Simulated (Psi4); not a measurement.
**CCSD(T)/def2-TZVPD (density fitting with def2-universal-jkfit, core potential, sweep point 3) run of AgH (SMILES [AgH])**

Aim: the vertical singlet–triplet gap of AgH at CCSD(T)/def2-TZVPD (density fitting with def2-universal-jkfit, core potential, sweep point 3), from 2 runs. 

Program for the calculation: Psi4 1.11.

2 further runs of the same task are left out: 2 set aside as unsound or not needed.

**What is known from experiment.**

Molecular spectroscopy gives the constants of the ¹Σ⁺ ground state. A compiled set has an equilibrium bond length rₑ of 1.618 Å, a rotational constant Bₑ of 6.449 cm⁻¹ and a harmonic frequency ωₑ of 1760 cm⁻¹ [3]. The bond length and the rotational constant agree with each other for the ordinary hydrogen isotope and amount to a single test of the geometry. The frequency is the harmonic one, to be set beside a calculated harmonic value and not beside an anharmonic fundamental.

Ultraviolet spectroscopy is the basis of another compiled equilibrium distance, 1.617 Å [4]. A third reference work gives the bond length as 1.61 Å [1].

Spectroscopy also characterises the excited A ¹Σ⁺ state, for which the compiled constants are rₑ = 1.64 Å and ωₑ = 1663 cm⁻¹ [3]. Excitation thus lengthens the bond by about 0.02 Å and lowers the harmonic frequency by 97 cm⁻¹.

For the energy of the bond, the compiled dissociation energies are 53 ± 2 kcal/mol [1] and, from the ground state, 53.2 ± 1.5 kcal/mol [2]. They probably refer to dissociation from the lowest vibrational level. In that case the calculated depth of the potential well must be reduced by the zero-point energy, about 2.5 kcal/mol, before it is compared with them; this correction is larger than either stated uncertainty.

Sources

[1] a printed reference work, on relativistic effects in heavy metal hydrides and dimers
[2] a printed reference work, on bonding in diatomic transition metal molecules
[3] a printed reference work, on spectroscopic constants of diatomic molecules
[4] a printed reference work, on gas-phase structures of small inorganic molecules

This is context; the session makes no direct comparison.

**1. The structure to begin with**

The species is AgH (2 atoms), meant as a singlet with charge 0. SMILES: `[AgH]`. Geometry: the measured bond length.

Bond lengths: Ag1–H2 1.618 Å.

**2. A single-point energy at CCSD(T)/def2-TZVPD (density fitting with def2-universal-jkfit, core potential, sweep point 3)**

Contents of calc.inp:

```
memory 1.6 GB

molecule {
  0 1
  Ag     0.00000000     0.00000000     0.00000000
  H      0.00000000     0.00000000     3.05776584
  units au
  symmetry c1
}

set {
  basis def2-TZVPD
  puream true
  scf_type df
  num_frozen_docc 0
  df_basis_scf def2-universal-jkfit
}

energy_value = energy("ccsd(t)")
```

Run with:

```bash
$ psi4 calc.inp calc.out -n 1
```

calc.out:

```text
[...]
    !!!  WARNING: ECP capability is in beta. Please check occupations closely.  !!!
[...]
  Running in c1 symmetry.
[...]
  Nuclear repulsion =    6.213687049365428
[...]
  Multiplicity = 1
[...]
  Nalpha       = 10
  Nbeta        = 10
[...]
    Number of basis functions: 49
[...]
   @DF-RHF iter   1:  -146.62771228044915   -3.11272e-01   4.23399e-03 ADIIS/DIIS
[...]
   @DF-RHF iter  11:  -146.65832554577119   -2.58638e-12   4.95433e-09 DIIS
[...]
    Orbital Energies [Eh]
    ---------------------
    Doubly Occupied:
       1A     -4.348108     2A     -2.803675     3A     -2.798439
       4A     -2.798439     5A     -0.552310     6A     -0.525528
       7A     -0.525528     8A     -0.521223     9A     -0.521223
      10A     -0.325936
[...]
  @DF-RHF Final Energy:  -146.65832554577119
   => Energetics <=
    Nuclear Repulsion Energy =              6.2136870493654284
    One-Electron Energy =                -274.3032118186158641
    Two-Electron Energy =                 121.4311992234792541
    Total Energy =                       -146.6583255457711630
[...]
 Multipole Moments:
 ------------------------------------------------------------------------------------
     Multipole            Electronic (a.u.)      Nuclear  (a.u.)        Total (a.u.)
 ------------------------------------------------------------------------------------
 L = 1.  Multiply by 2.5417464519 to convert [e a0] to [Debye]
 Dipole X            :          0.0000000            0.0000000            0.0000000
 Dipole Y            :          0.0000000            0.0000000            0.0000000
 Dipole Z            :         -4.1627382            2.4866214           -1.6761168
 Magnitude           :                                                    1.6761168
[...]
      * MP2 total energy                      = -147.153115340311444
[...]
      * CCSD total energy                     = -147.132013163189981
[...]
      * CCSD(T) total energy                  = -147.142559650125321
[...]
```

Wall time 4.5 s (1 thread of Intel Xeon 6975P-C (Granite Rapids), shared host); peak memory 0.23 GiB.

**3. The triplet at the same level**

Contents of job.in:

```
memory 1600 mb

molecule system {
  0 3
  Ag     0.00000000     0.00000000     0.00000000
  H      0.00000000     0.00000000     3.05776584
  units au
  symmetry c1
}

set {
  reference       uhf
  puream          true
  scf_type        df
  num_frozen_docc 0
  df_basis_scf    def2-universal-jkfit
  maxiter         100
}

E, wfn = energy("ccsd(t)/def2-TZVPD", return_wfn=True)
print_variables()
```

Run with:

```bash
$ psi4 -i job.in -o job.out -n 1
```

job.out:

```text
[...]
    !!!  WARNING: ECP capability is in beta. Please check occupations closely.  !!!
[...]
  Running in c1 symmetry.
[...]
  Nuclear repulsion =    6.213687049365428
[...]
  Multiplicity = 3
[...]
  Nalpha       = 11
  Nbeta        = 9
[...]
    Number of basis functions: 49
[...]
   @DF-UHF iter   1:  -146.55773032399009   -2.41290e-01   2.22518e-03 ADIIS/DIIS
[...]
   @DF-UHF iter  15:  -146.57712842387622   -9.37916e-13   3.97884e-09 DIIS
[...]
   @S^2 Observed:                2.012717676E+00
[...]
    Orbital Energies [Eh]
    ---------------------
    Alpha Occupied:
       1A     -4.395189     2A     -2.858391     3A     -2.839034
       4A     -2.839034     5A     -0.665400     6A     -0.566087
       7A     -0.566087     8A     -0.562027     9A     -0.562027
      10A     -0.471074    11A     -0.217049
    Alpha Virtual:
      12A      0.039921    13A      0.039921    14A      0.096854
      15A      0.160615    16A      0.220976    17A      0.220976
      18A      0.231955    19A      0.300313    20A      0.300313
      21A      0.475507    22A      0.491765    23A      0.522944
      24A      0.522944    25A      0.633652    26A      0.633652
[...]
  @DF-UHF Final Energy:  -146.57712842387622
   => Energetics <=
    Nuclear Repulsion Energy =              6.2136870493654284
    One-Electron Energy =                -273.4051205398961883
    Two-Electron Energy =                 120.6143050666545378
    Total Energy =                       -146.5771284238762178
  UHF NO Occupations:
  HONO-2 :    9  A 1.9947578
  HONO-1 :   10  A 1.0000000
[...]
 Multipole Moments:
 ------------------------------------------------------------------------------------
     Multipole            Electronic (a.u.)      Nuclear  (a.u.)        Total (a.u.)
 ------------------------------------------------------------------------------------
 L = 1.  Multiply by 2.5417464519 to convert [e a0] to [Debye]
 Dipole X            :         -0.0000000            0.0000000           -0.0000000
 Dipole Y            :          0.0000000            0.0000000            0.0000000
 Dipole Z            :         -1.4397874            2.4866214            1.0468340
 Magnitude           :                                                    1.0468340
[...]
      * MP2 total energy                      = -147.054040537214576
[...]
      * CCSD total energy                     = -147.032083943596547
[...]
      * CCSD(T) total energy                     = -147.041945805029457
[...]
```

Wall time 10 s (1 thread of Intel Xeon 6975P-C (Granite Rapids), shared host); peak memory 0.24 GiB.

**4. Summary of results**

Level: CCSD(T)/def2-TZVPD (density fitting with def2-universal-jkfit, core potential, sweep point 3).

| quantity | value |
| --- | --- |
| singlet: total energy | -147.14256 Eh |
| singlet: HOMO energy (Hartree–Fock orbitals) | -8.87 eV |
| singlet: LUMO energy (Hartree–Fock orbitals) | 0.28 eV |
| singlet: HOMO–LUMO gap (Hartree–Fock orbitals) | 9.15 eV |
| singlet: correlation energy | -484.2 mEh |
| singlet: (T) correction | -10.55 mEh |
| singlet: T1 diagnostic | 0.025 |
| triplet: total energy | -147.04195 Eh |
| triplet: HOMO energy (Hartree–Fock orbitals) (highest over α and β) | -5.91 eV |
| triplet: LUMO energy (Hartree–Fock orbitals) (lowest over α and β) | -1.20 eV |
| triplet: correlation energy | -464.8 mEh |
| triplet: (T) correction | -9.86 mEh |
| triplet: ⟨S²⟩ of the reference determinant | 2.013 |
| triplet: T1 diagnostic | 0.036 |
| vertical energy of the triplet above the singlet | 2.738 eV |

At this shape the triplet lies 2.74 eV (63 kcal/mol) above the singlet. The triples (singlet) make up 2.2 % of the correlation energy. The triples (triplet) make up 2.1 % of the correlation energy.
